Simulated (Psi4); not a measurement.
**NClO (nitrosyl chloride) at CCSD(T)/cc-pVTZ**

What is the vertical ionisation energy of NClO (nitrosyl chloride) at CCSD(T)/cc-pVTZ? 

The results are computed with Psi4 1.11.

1 further run of the same task is left out (it didn't finish).

**What is known from experiment.**

Nitrosyl chloride is a bent triatomic molecule in which nitrogen is the central atom, bonded to oxygen and to chlorine. The properties below refer to the gas and are compiled values from reference works.

The Cl–N–O angle is 113.3° in the r0 structure, which is an effective geometry for the ground vibrational level [6]. The rotational constants of that level are A0 = 2.849 cm⁻¹, B0 = 0.191 cm⁻¹ and C0 = 0.179 cm⁻¹ [6]. Since B0 and C0 differ by only 0.012 cm⁻¹ while A0 is some fifteen times larger, the molecule is a near-prolate asymmetric top. Its total dipole moment is 1.9 D [5], and its first ionisation energy is 10.87 ± 0.01 eV [4].

The enthalpy of formation of the gas from the elements is 51.71 kJ/mol at 298.15 K [1]; a second work lists the standard value as 51.7 kJ/mol [3]. For the ideal gas at 0 K it is 12.83 ± 0.2 kcal/mol [2], or about 54 kJ/mol. The difference of about 2 kJ/mol between the two temperatures is in line with the heat contents involved, as the elements together take up slightly more heat on warming than the compound does. Zero-point motion makes the 0 K enthalpy higher, by roughly 0.7 kcal/mol, than the static energy difference between the molecule and its elements.

Sources

[1] a printed reference work, on standard thermodynamic data of inorganic substances
[2] a printed reference work, on enthalpies of formation of small gas molecules
[3] a printed reference work, on standard thermodynamic properties of inorganic substances
[4] a printed reference work, on gas-phase ionization energies and ion thermochemistry of chlorine compounds
[5] a printed reference work, on dielectric and surface properties of inorganic substances
[6] a printed reference work, on rotational constants and geometry of small molecules

This is context; the session makes no direct comparison.

## Step 1: Starting point

NClO: 3 atoms, total charge 0, spin state singlet. SMILES: `O=NCl`. The shape is that of a PBE0-D4/def2-TZVP optimisation.

Bond lengths: O1–N2 1.127 Å, N2–Cl3 1.944 Å. Angles: O1–N2–Cl3 113.9°.

## Step 2: A single-point energy at CCSD(T)/cc-pVTZ

Contents of input.json:

```json
{
 "schema_name": "qcschema_input",
 "schema_version": 1,
 "molecule": {
  "schema_name": "qcschema_molecule",
  "schema_version": 2,
  "symbols": ["O", "N", "Cl"],
  "geometry": [1.8898773, -0.63935104, 0.97109246, 0.09836024, -1.1329853, -0.06772778, -1.98823755, 1.77237413, -0.90336468],
  "molecular_charge": 0,
  "molecular_multiplicity": 1,
  "fix_symmetry": "c1"
 },
 "driver": "energy",
 "model": {
  "method": "ccsd(t)",
  "basis": "cc-pVTZ"
 },
 "keywords": {
  "reference": "rhf",
  "puream": true,
  "e_convergence": 1e-09,
  "d_convergence": 1e-08,
  "scf_type": "pk",
  "num_frozen_docc": 7
 }
}
```

The run is started by

```console
$ psi4 --qcschema input.json -n 1 --memory 1600MB
```

stdout:

```text
[...]
  Running in c1 symmetry.
[...]
  Nuclear repulsion =   86.249462504847045
[...]
  Multiplicity = 1
[...]
  Nalpha       = 16
  Nbeta        = 16
[...]
    Number of basis functions: 94
[...]
   @RHF iter   1:  -588.69768750181038   -6.10452e-01   4.21726e-03 DIIS/ADIIS
[...]
   @RHF iter  13:  -588.76945303363038   -2.53522e-11   9.03440e-09 DIIS
[...]
    Orbital Energies [Eh]
    ---------------------
    Doubly Occupied:
       1A   -104.832806     2A    -20.751323     3A    -15.846185
       4A    -10.557185     5A     -8.023491     6A     -8.021729
       7A     -8.021612     8A     -1.691445     9A     -1.109717
      10A     -0.963145    11A     -0.775446    12A     -0.763875
      13A     -0.729856    14A     -0.458705    15A     -0.458210
      16A     -0.428201
[...]
  @RHF Final Energy:  -588.76945303363038
   => Energetics <=
    Nuclear Repulsion Energy =             86.2494625048470454
    One-Electron Energy =                -983.1719656201750013
    Two-Electron Energy =                 308.1530500816975291
    Total Energy =                       -588.7694530336303842
[...]
 Multipole Moments:
 ------------------------------------------------------------------------------------
     Multipole            Electronic (a.u.)      Nuclear  (a.u.)        Total (a.u.)
 ------------------------------------------------------------------------------------
 L = 1.  Multiply by 2.5417464519 to convert [e a0] to [Debye]
 Dipole X            :         -0.2258426            0.7519124            0.5260698
 Dipole Y            :          0.0554262           -0.5940577           -0.5386315
 Dipole Z            :         -0.0000000           -0.0000000           -0.0000000
 Magnitude           :                                                    0.7529099
[...]
      * MP2 total energy                      = -589.400763886716277
[...]
      * CCSD total energy                     = -589.407752332838186
[...]
      * CCSD(T) total energy                  = -589.442739796488922
[...]
```

The result, in JSON:

```text
{
 "driver": "energy",
 "model": {
  "method": "ccsd(t)",
  "basis": "cc-pVTZ"
 },
 "success": true,
 "return_result": -589.4427397964889,
 "properties": {
  "calcinfo_nbasis": 94,
  "calcinfo_nmo": 94,
  "calcinfo_nalpha": 16,
  "calcinfo_nbeta": 16,
  "calcinfo_natom": 3,
  "nuclear_repulsion_energy": 86.24946250484705,
  "return_energy": -589.4427397964889,
  "scf_one_electron_energy": -983.171965620175,
  "scf_two_electron_energy": 308.15305008169753,
  "scf_dipole_moment": [0.5260697961429159, -0.5386314627150266, -1.0365828651965745e-15],
  "scf_total_energy": -588.7694530336304,
  "scf_iterations": 13,
  "mp2_same_spin_correlation_energy": -0.16446099574389678,
  "mp2_opposite_spin_correlation_energy": -0.4668498573421866,
  "mp2_singles_energy": -6.028915533473222e-28,
  "mp2_doubles_energy": -0.6313108530860834,
  "mp2_correlation_energy": -0.6313108530860834,
  "mp2_total_energy": -589.4007638867163,
  "ccsd_same_spin_correlation_energy": -0.14298965865401292,
  "ccsd_opposite_spin_correlation_energy": -0.49530964055397264,
  "ccsd_singles_energy": 0.0,
  "ccsd_doubles_energy": -0.6382992992079856,
  "ccsd_correlation_energy": -0.6382992992079856,
  "ccsd_total_energy": -589.4077523328382,
  "ccsd_iterations": 19,
  "ccsd_prt_pr_correlation_energy": -0.6732867628588196,
  "ccsd_prt_pr_total_energy": -589.4427397964889
 }
}
```

Run time: 26 s. Hardware: 1 thread of Intel Xeon 6975P-C (Granite Rapids), shared host; peak memory 0.75 GiB.

## Step 3: The doublet cation at the same level

Contents of calc.py:

```python
import psi4

psi4.set_memory('1600 MB')
psi4.set_num_threads(1)
psi4.core.set_output_file('psi4.out', False)

geom = psi4.geometry("""
1 2
O      1.88987730    -0.63935104     0.97109246
N      0.09836024    -1.13298530    -0.06772778
Cl    -1.98823755     1.77237413    -0.90336468
units au
symmetry c1
""")

options = {'basis': 'cc-pVTZ', 'reference': 'uhf', 'puream': True, 'e_convergence': 1e-09, 'd_convergence': 1e-08, 'scf_type': 'pk', 'num_frozen_docc': 7, 'maxiter': 100}
psi4.set_options(options)

E = psi4.energy("ccsd(t)")
print(f'total energy {E:.8f} hartree = {E * 27.211386:.5f} eV')
for k, v in sorted(psi4.core.scalar_variables().items()):
    print(f'{k:45s} {v:18.10f}')
```

The run is started by

```console
$ python calc.py
```

psi4.out:

```text
[...]
  Running in c1 symmetry.
[...]
  Nuclear repulsion =   86.249462504847045
[...]
  Multiplicity = 2
[...]
  Nalpha       = 16
  Nbeta        = 15
[...]
    Number of basis functions: 94
[...]
   @UHF iter   1:  -588.19880371036959   -1.11568e-01   5.95454e-03 DIIS/ADIIS
[...]
   @UHF iter  28:  -588.39790728942205   -5.34328e-12   6.33838e-09 DIIS
[...]
   @S^2 Observed:                9.845803834E-01
[...]
    Orbital Energies [Eh]
    ---------------------
    Alpha Occupied:
       1A   -105.172659     2A    -21.152413     3A    -16.161202
       4A    -10.892963     5A     -8.373429     6A     -8.353504
       7A     -8.353337     8A     -2.053094     9A     -1.445305
      10A     -1.307953    11A     -1.153672    12A     -1.098274
      13A     -1.094162    14A     -0.802521    15A     -0.762898
      16A     -0.762009
    Alpha Virtual:
      17A     -0.253153    18A     -0.217677    19A      0.100768
      20A      0.212080    21A      0.253420    22A      0.261995
      23A      0.294267    24A      0.297078    25A      0.306694
[...]
  @UHF Final Energy:  -588.39790728942205
   => Energetics <=
    Nuclear Repulsion Energy =             86.2494625048470454
    One-Electron Energy =                -972.7224870779524508
    Two-Electron Energy =                 298.0751172836833689
    Total Energy =                       -588.3979072894219371
  UHF NO Occupations:
  HONO-2 :   14  A 1.9511959
  HONO-1 :   15  A 1.9341601
[...]
 Multipole Moments:
 ------------------------------------------------------------------------------------
     Multipole            Electronic (a.u.)      Nuclear  (a.u.)        Total (a.u.)
 ------------------------------------------------------------------------------------
 L = 1.  Multiply by 2.5417464519 to convert [e a0] to [Debye]
 Dipole X            :         -0.1107225            0.7519124            0.6411899
 Dipole Y            :          0.0455717           -0.5940577           -0.5484860
 Dipole Z            :          0.0000000           -0.0000000            0.0000000
 Magnitude           :                                                    0.8437780
[...]
      * MP2 total energy                      = -588.967550273135771
[...]
      * CCSD total energy                     = -589.002149416421275
[...]
      * CCSD(T) total energy                     = -589.033763358184501
```

Run time: 90 s. Hardware: 1 thread of Intel Xeon 6975P-C (Granite Rapids), shared host; peak memory 0.81 GiB.

## Step 4: Outcome

At CCSD(T)/cc-pVTZ, 7 core orbitals frozen:

```
                                                                  quantity          value
                                                singlet NClO: total energy  -589.44274 Eh
                         singlet NClO: HOMO energy (Hartree–Fock orbitals)      -11.65 eV
                         singlet NClO: LUMO energy (Hartree–Fock orbitals)        1.28 eV
                       singlet NClO: HOMO–LUMO gap (Hartree–Fock orbitals)       12.93 eV
                 singlet NClO: correlation energy (7 core orbitals frozen)     -673.3 mEh
                                              singlet NClO: (T) correction     -34.99 mEh
                                               singlet NClO: T1 diagnostic          0.021
                                              doublet cation: total energy  -589.03376 Eh
doublet cation: HOMO energy (Hartree–Fock orbitals) (highest over α and β)      -20.34 eV
 doublet cation: LUMO energy (Hartree–Fock orbitals) (lowest over α and β)       -8.66 eV
               doublet cation: correlation energy (7 core orbitals frozen)     -635.9 mEh
                                            doublet cation: (T) correction     -31.61 mEh
                         doublet cation: ⟨S²⟩ of the reference determinant          0.985
                                             doublet cation: T1 diagnostic          0.066
                        vertical ionisation energy (to the doublet cation)      11.129 eV
```

What this shows: Removing an electron at fixed nuclei costs 11.13 eV (257 kcal/mol). The T1 diagnostic (singlet NClO) of 0.021 is above the customary mark for such species, so a single reference may not serve. The triples (singlet NClO) make up 5.2 % of the correlation energy. ⟨S²⟩ (doublet cation) is 0.98 where a pure doublet has 0.75: the reference is spin-contaminated. The T1 diagnostic (doublet cation) of 0.066 is above the customary mark for such species, so a single reference may not serve. The triples (doublet cation) make up 5.0 % of the correlation energy.
